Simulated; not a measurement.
**CdIn2Te4: relaxation and set-up runs**

Program: an electronic-structure code. Level of theory: DFT PBEsol, scalar-relativistic, plane waves, PAW. These are calculated values, not measurements.

### Step 1. The structure to begin with

Symmetry: I-4, No. 82, tetragonal system. Conventional cell: a = 6.205 Å, b = 6.205 Å, c = 12.401 Å, α = 90.00°, β = 90.00°, γ = 90.00°. Around Cd (site symmetry -4) lie 4 Te at 2.72 Å. In (site symmetry -4) has 4 Te at 2.72 Å as nearest neighbours. Te (site symmetry 1) has 1 Cd at 2.72 Å and 2 In at 2.72 Å as nearest neighbours.

Structure file:

```
Cd In Te
1.0
    -3.10250    3.10250    6.20050
     3.10250   -3.10250    6.20050
     3.10250    3.10250   -6.20050
Cd In Te
1 2 4
Direct
  0.00000 0.00000 0.00000
  0.50000 0.50000 0.00000
  0.75000 0.25000 0.50000
  0.37000 0.39000 0.50000
  0.61000 0.11000 0.98000
  0.89000 0.87000 0.50000
  0.13000 0.63000 0.02000
```

Source of the structure: the Crystallography Open Database.

(A quick probe on a coarse mesh, which set the mesh and smearing, is not shown.)

### Step 3. Full relaxation

Input file input.yaml:

```yaml
crystal:
  lattice:
    - [-3.1025, 3.1025, 6.2005]
    - [3.1025, -3.1025, 6.2005]
    - [3.1025, 3.1025, -6.2005]
  atoms:
    - { symbol: Cd, position: [0.0, 0.0, 0.0] }
    - { symbol: In, position: [0.5, 0.5, 0.0] }
    - { symbol: In, position: [0.75, 0.25, 0.5] }
    - { symbol: Te, position: [0.37, 0.39, 0.5] }
    - { symbol: Te, position: [0.61, 0.11, 0.98] }
    - { symbol: Te, position: [0.89, 0.87, 0.5] }
    - { symbol: Te, position: [0.13, 0.63, 0.02] }
basis:
  ecutwfc: 420
kpoints:
  mp_grid: { grid: [6, 6, 6] }
hamiltonian:
  xc: pbesol
scf:
  occupations: { method: gaussian, width: 0.02 }
output:
  forces: true
  stress: true
  eigenvalues: true
relax:
  adjacent_minimum: "off"
  f_tol: 0.005
  max_steps: 80
  cell: { stress_tol: 0.05 }
```

Command:

```
$ dft run input.yaml --threads 4 --pin off --max-ram 8192MiB --backend cpu --events-out ev --progress --plain --runs-dir out
```

**Question.** How long does this run take on 4 threads of AMD EPYC 7R43 (Zen 3), shared host, and how much memory does it need?

About 1.8 min, with a peak of 1 GiB.
